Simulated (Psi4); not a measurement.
**SiH (SMILES [SiH]) at UMP2/def2-TZVPPD**

Aim: the vertical doublet–quartet gap of SiH at UMP2/def2-TZVPPD, from 2 runs. The job is set up through a Python script.

The results are computed with Psi4 1.11.

7 further runs of the same task are left out: 7 that didn't finish.

**Experimental background.**

Silylidyne, SiH: measured properties of the free radical

All values refer to the gas-phase diatomic molecule and, apart from the plasma measurement, describe its ground state. All are taken from reference works.

Electronic spectroscopy gives the rotational constant of the X ²Π state, B_e = 7.500 cm⁻¹ [5]. For ²⁸SiH this constant corresponds to the compiled bond lengths, which are 1.520 Å [2] and 1.521 Å [3].

For the vibration, molecular spectroscopy gives a harmonic wavenumber ω_e of 2045 cm⁻¹ for ²⁸SiH [4], while another compilation has 2041.8 cm⁻¹ [2]. Both are harmonic constants, so they compare directly with a calculated harmonic frequency and not with an anharmonic fundamental.

Laser-induced fluorescence detects the radical in silane or disilane plasmas, where it is excited from X ²Π to A ²Δ at 413 nm [6]. This corresponds to a photon energy of about 3.0 eV.

The compiled dissociation energy D₀ is 3.06 eV [4]. It is counted from the lowest vibrational level, so a well depth calculated without zero-point energy should be larger by roughly 0.13 eV, which far exceeds the last digit quoted.

Compiled thermochemical data give an enthalpy of formation from the elements of 376.6 ± 8.4 kJ/mol at 298 K [1]. That uncertainty, nearly 0.1 eV, limits how closely the value can test a calculated energy.

Sources

[1] a printed reference work, on enthalpies of formation of free radicals
[2] a printed reference work, on ab initio calculations of small molecule properties
[3] a printed reference work, on bond force constants and lengths of diatomic molecules
[4] a printed reference work, on spectroscopic constants of diatomic molecules
[5] a printed reference work, on spectroscopic constants of diatomic molecules
[6] a printed reference work, on laser-induced fluorescence detection of plasma species

This is context; the session makes no direct comparison.

## Step 1: The structure to begin with

SiH has 2 atoms, charge 0, and is taken as a doublet. As SMILES, `[SiH]`. The coordinates come from a PBE0-D4/def2-TZVP relaxation.

Bond lengths: Si1–H2 1.532 Å.

## Step 2: A single-point energy at UMP2/def2-TZVPPD

run.py

```python
import psi4

psi4.set_memory(1600000000)
psi4.set_num_threads(1)
psi4.set_output_file('run.log', False)

mol = psi4.geometry("""
0 2
Si     0.000000     0.000000    -0.007580
H      0.000000     0.000000     1.524140
symmetry c1
no_reorient
no_com
""")

options = {'basis': 'def2-TZVPPD', 'reference': 'uhf', 'puream': True, 'e_convergence': 1e-09, 'd_convergence': 1e-08, 'scf_type': 'pk', 'num_frozen_docc': 5, 'mp2_type': 'conv', 'maxiter': 100}
psi4.set_options(options)

result, w = psi4.energy("mp2", return_wfn=True)
print(f'total energy {result:.8f} hartree = {result * 27.211386:.5f} eV')
for k, v in sorted(psi4.core.scalar_variables().items()):
    print(f'{k:45s} {v:18.10f}')
```

Started as:

```
python run.py
```

run.log, cut to the lines that bear on the results:

```text
[...]
  Running in c1 symmetry.
[...]
  Nuclear repulsion =    4.836707067466639
[...]
  Multiplicity = 2
[...]
  Nalpha       = 8
  Nbeta        = 7
[...]
    Number of basis functions: 65
[...]
   @UHF iter   1:  -289.42307273049090   -6.02212e-01   2.28796e-03 ADIIS/DIIS
[...]
   @UHF iter  12:  -289.43432034497221   -6.25278e-12   3.88633e-09 DIIS
[...]
   @S^2 Observed:                7.734436710E-01
[...]
    Orbital Energies [Eh]
    ---------------------
    Alpha Occupied:
       1A    -68.807545     2A     -6.154103     3A     -4.264560
       4A     -4.254137     5A     -4.252415     6A     -0.655579
       7A     -0.388828     8A     -0.297385
    Alpha Virtual:
       9A     -0.000270    10A      0.075640    11A      0.128610
      12A      0.149984    13A      0.150522    14A      0.150863
      15A      0.152739    16A      0.171156    17A      0.261246
      18A      0.285901    19A      0.311898    20A      0.329891
      21A      0.330184    22A      0.429356    23A      0.438348
      24A      0.441824    25A      0.466097    26A      0.476169
[...]
  @UHF Final Energy:  -289.43432034497221
   => Energetics <=
    Nuclear Repulsion Energy =              4.8367070674666390
    One-Electron Energy =                -410.8105867572259058
    Two-Electron Energy =                 116.5395593447870226
    Total Energy =                       -289.4343203449722068
  UHF NO Occupations:
  HONO-2 :    6  A 1.9997692
  HONO-1 :    7  A 1.9884471
[...]
 Multipole Moments:
 ------------------------------------------------------------------------------------
     Multipole            Electronic (a.u.)      Nuclear  (a.u.)        Total (a.u.)
 ------------------------------------------------------------------------------------
 L = 1.  Multiply by 2.5417464519 to convert [e a0] to [Debye]
 Dipole X            :         -0.0000000            0.0000000           -0.0000000
 Dipole Y            :         -0.0000000            0.0000000           -0.0000000
 Dipole Z            :         -2.5988592            2.6796694            0.0808102
 Magnitude           :                                                    0.0808102
[...]
	SCS-MP2 Total Energy (a.u.)        :  -289.52317852233568
	SOS-MP2 Total Energy (a.u.)        :  -289.51996369943942
	SCSN-MP2 Total Energy (a.u.)       :  -289.45129460986436
[...]
	SOS-PI-MP2 Total Energy (a.u.)     :  -289.53423759185063
[...]
	MP2 Total Energy (a.u.)            :  -289.51533427571695
[...]
```

Standard output:

```text
total energy -289.51533428 hartree = -7878.11351 eV
CURRENT CORRELATION ENERGY                         -0.0810139307
CURRENT ENERGY                                   -289.5153342757
CURRENT REFERENCE ENERGY                         -289.4343203450
DD SOLVATION ENERGY                                 0.0000000000
HF KINETIC ENERGY                                 289.4211103083
HF POTENTIAL ENERGY                              -578.8554306533
HF TOTAL ENERGY                                  -289.4343203450
HF VIRIAL RATIO                                     2.0000456430
MP2 CORRELATION ENERGY                             -0.0810139307
MP2 DOUBLES ENERGY                                 -0.0810139307
MP2 OPPOSITE-SPIN CORRELATION ENERGY               -0.0713694621
MP2 SAME-SPIN CORRELATION ENERGY                   -0.0096444687
MP2 SINGLES ENERGY                                  0.0000000000
MP2 TOTAL ENERGY                                 -289.5153342757
NUCLEAR REPULSION ENERGY                            4.8367070675
ONE-ELECTRON ENERGY                              -410.8105867572
PCM POLARIZATION ENERGY                             0.0000000000
PE ENERGY                                           0.0000000000
SCF ITERATION ENERGY                             -289.4343203450
SCF ITERATIONS                                     12.0000000000
SCF TOTAL ENERGY                                 -289.4343203450
SCS(N)-MP2 CORRELATION ENERGY                      -0.0169742649
SCS(N)-MP2 TOTAL ENERGY                          -289.4512946099
SCS-MP2 CORRELATION ENERGY                         -0.0888581774
SCS-MP2 TOTAL ENERGY                             -289.5231785223
SCS-MP2-VDW CORRELATION ENERGY                     -0.0961751458
SCS-MP2-VDW TOTAL ENERGY                         -289.5304954907
SOS-MP2 CORRELATION ENERGY                         -0.0856433545
SOS-MP2 TOTAL ENERGY                             -289.5199636994
SOS-PI-MP2 CORRELATION ENERGY                      -0.0999172469
SOS-PI-MP2 TOTAL ENERGY                          -289.5342375919
TWO-ELECTRON ENERGY                               116.5395593448
```

It took 3.9 s on 1 thread of Intel Xeon Platinum 8488C (Sapphire Rapids), shared host; peak memory 0.26 GiB.

## Step 3: The quartet, same level

run.py

```python
import psi4

psi4.set_memory(1600000000)
psi4.set_num_threads(1)
psi4.set_output_file('psi4.out', False)

geom = psi4.geometry("""
0 4
Si
H 1 1.53172
units angstrom
symmetry c1
no_reorient
no_com
""")

psi4.set_options({
    'basis': 'def2-TZVPPD',
    'reference': 'uhf',
    'puream': True,
    'e_convergence': 1e-09,
    'd_convergence': 1e-08,
    'scf_type': 'pk',
    'num_frozen_docc': 5,
    'mp2_type': 'conv',
    'maxiter': 100,
})

e = psi4.energy("mp2", molecule=geom)
print(f'total energy {e:.8f} hartree = {e * 27.211386:.5f} eV')
```

Started as:

```
python run.py
```

psi4.out, cut to the lines that bear on the results:

```text
[...]
  Running in c1 symmetry.
[...]
  Nuclear repulsion =    4.836707067466638
[...]
  Multiplicity = 4
[...]
  Nalpha       = 9
  Nbeta        = 6
[...]
    Number of basis functions: 65
[...]
   @UHF iter   1:  -289.37924215642931   -5.58381e-01   2.51066e-03 ADIIS/DIIS
[...]
   @UHF iter  12:  -289.39775991451131   -5.74119e-12   5.74186e-09 DIIS
[...]
   @S^2 Observed:                3.753280885E+00
[...]
  @UHF Final Energy:  -289.39775991451131
   => Energetics <=
    Nuclear Repulsion Energy =              4.8367070674666381
    One-Electron Energy =                -410.6264179682738700
    Two-Electron Energy =                 116.3919509862959103
    Total Energy =                       -289.3977599145113118
  UHF NO Occupations:
  HONO-2 :    7  A 1.0000000
  HONO-1 :    8  A 1.0000000
[...]
 Multipole Moments:
 ------------------------------------------------------------------------------------
     Multipole            Electronic (a.u.)      Nuclear  (a.u.)        Total (a.u.)
 ------------------------------------------------------------------------------------
 L = 1.  Multiply by 2.5417464519 to convert [e a0] to [Debye]
 Dipole X            :          0.0000000            0.0000000            0.0000000
 Dipole Y            :         -0.0000000            0.0000000           -0.0000000
 Dipole Z            :         -1.4468322            1.3848507           -0.0619815
 Magnitude           :                                                    0.0619815
[...]
	SCS-MP2 Total Energy (a.u.)        :  -289.45728774686410
	SOS-MP2 Total Energy (a.u.)        :  -289.45147669132007
	SCSN-MP2 Total Energy (a.u.)       :  -289.42844228778392
[...]
	SOS-PI-MP2 Total Energy (a.u.)     :  -289.46042948745486
[...]
	MP2 Total Energy (a.u.)            :  -289.45995706181742
[...]
```

Standard output:

```text
total energy -289.45995706 hartree = -7876.60662 eV
```

Run time: 3.6 s. Hardware: 1 thread of Intel Xeon Platinum 8488C (Sapphire Rapids), shared host; peak memory 0.27 GiB.

## Step 4: Summary of results

Level: UMP2/def2-TZVPPD, 5 core orbitals frozen.

```
                                                           quantity          value
                                              doublet: total energy  -289.51533 Eh
doublet: HOMO energy (Hartree–Fock orbitals) (highest over α and β)       -8.09 eV
 doublet: LUMO energy (Hartree–Fock orbitals) (lowest over α and β)       -0.01 eV
               doublet: correlation energy (5 core orbitals frozen)      -81.0 mEh
                         doublet: ⟨S²⟩ of the reference determinant          0.773
                                              quartet: total energy  -289.45996 Eh
quartet: HOMO energy (Hartree–Fock orbitals) (highest over α and β)       -8.73 eV
 quartet: LUMO energy (Hartree–Fock orbitals) (lowest over α and β)       -0.57 eV
               quartet: correlation energy (5 core orbitals frozen)      -62.2 mEh
                         quartet: ⟨S²⟩ of the reference determinant          3.753
                   vertical energy of the quartet above the doublet       1.507 eV
```

**Reading.** At this shape the quartet lies 1.51 eV (145 kJ/mol) above the doublet.
